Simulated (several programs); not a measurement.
## Many methods on one cell: BaS (rocksalt)

Measured values to be reproduced:
- volume: 32.58 Å³ an atom (from the lattice constants; cubic cell edge; 294.15 K; a printed reference work on lattice parameters of rock-salt type crystals)

Rocksalt BaS, relaxed with r2SCAN in the unnamed code, was computed with several methods. The symmetry is Fm-3m (No. 225, cubic); a = 6.424 Å in the conventional setting, 33.13 Å³ an atom. Around Ba lie 6 S at 3.21 Å; around S lie 6 Ba at 3.21 Å. No spin polarisation and no zero-point or thermal motion.

```
Ba S
1.0
     0.00000    3.21180    3.21180
     3.21180    0.00000    3.21180
     3.21180    3.21180    0.00000
Ba S
1 1
Direct
  0.00000 0.00000 0.00000
  0.50000 0.50000 0.50000
```

Gaps and times are for a single point on this cell; volume and bulk modulus come from each method's own relaxation or energy curve at fixed shape. Times are rough, from shared hosts (Arm Neoverse V1; Arm Neoverse V2; NVIDIA H100 80GB HBM3), and each method has its own mesh and cell size. A dagger marks a closed or tiny gap in a crystal that DFT finds insulating: a failure of the method or a wrong SCF state. PM6 (MOPAC), PM7 (MOPAC), GFN2-xTB (tblite) treat a cluster of cells at its zone centre, which samples few k points: where these miss a band edge, the gap comes out too large for that reason alone. Gaps from k meshes are read at a limited set of points (mesh, symmetry points, PBE's band edges), so each method's own least gap may be somewhat smaller. xTB and the PM methods were fitted mostly to molecules, and can miss a solid's gap by electronvolts. Minimal bases can be far off for gaps. PBE/DZVP lies far from plane-wave PBE here, an effect of basis or sampling. Times of the plane-wave ladder aren't listed, since it ran on unlike processors and cards. GLLB-SC's gap includes the derivative discontinuity. G0W0 is at finite bands, cutoff and mesh. d marks a direct gap, i an indirect one (no mark: not told apart), a dash a value that wasn't computed or didn't pass its checks.

```
                               method              kind  gap (eV)  own volume (Å³/atom)  bulk modulus (GPa)  atoms computed  processor time
                               PBEsol         semilocal         –                 31.76                   –               2               –
 light PBE (260 eV and a coarse mesh)  light plane-wave    2.23 i                     –                   –               2          0.67 s
                                  LDA         semilocal    2.03 i                 30.84                   –               2               –
                                  PBE         semilocal    2.23 i                 33.22                  42               2               –
                          PM7 (MOPAC)    semi-empirical     0.75†                     –                   –         cluster               –
                               r2SCAN         semilocal    2.58 i                 33.13                  45               2               –
                       PBE/SZV (CP2K)       small basis     0.00†                     –                   –               2               –
                    GFN2-xTB (tblite)     tight binding     0.00†                     –                   –         cluster               –
                       GLLB-SC (GPAW)   model potential      4.56                     –                   –               2               –
G0W0@r2SCAN (180 eV screening cutoff)         many-body      3.74                     –                   –               2               –
                              PBE+SOC         semilocal    2.19 i                     –                   –               2               –
                      PBE/DZVP (CP2K)       small basis    2.75 i                 33.96                  42               2               –
   G0W0@PBE (260 eV screening cutoff)         many-body      3.55                     –                   –               2               –
               PBE/single zeta (GPAW)       small basis    2.16 i                     –                   –               2               –
  G0W0@PBE0 (180 eV screening cutoff)         many-body      4.19                     –                   –               2               –
 G0W0@HSE06 (180 eV screening cutoff)         many-body      3.98                     –                   –               2               –
   G0W0@LDA (140 eV screening cutoff)         many-body      3.41                     –                   –               2               –
                          PM6 (MOPAC)    semi-empirical      2.89                     –                   –         cluster               –
                                 PBE0            hybrid    3.83 i                     –                   –               2               –
                                HSE06            hybrid    3.14 i                 32.91                   –               2               –
                         Hartree-Fock    exact exchange    9.12 i                     –                   –               2               –
                             DDH-PBE0            hybrid    3.57 i                     –                   –               2               –
                              r2SCANh            hybrid    3.15 i                     –                   –               2               –
                            HSE06+SOC            hybrid    3.09 i                     –                   –               2               –
```

Against HSE06 (3.14 eV) and with closed or daggered gaps left aside, the nearest gap at the points sampled is that of r2SCANh (+0.01 eV) and the farthest that of Hartree-Fock (+5.98 eV). HSE06 is only a yardstick of convenience, and nearness to it can be luck.

Volumes against r2SCAN's: PBEsol -4.1 %, LDA -6.9 %, PBE +0.3 %, PBE/DZVP (CP2K) +2.5 %, HSE06 -0.7 %.

Runs without a result: GFN1-xTB (tblite) (single point).

Comparison with experiment:
- Volume, measured 32.58 Å³ an atom: PBEsol -2.5 %, LDA -5.3 %, PBE +2.0 %, r2SCAN +1.7 %, PBE/DZVP (CP2K) +4.3 %, HSE06 +1.0 %.
The calculations are for a static lattice; samples hold vibrations, temperature and, in optical gaps, excitons. A measured value is shown where most reports agree with it, and only for the quantities listed.

Only the rows marked +SOC include spin-orbit coupling.
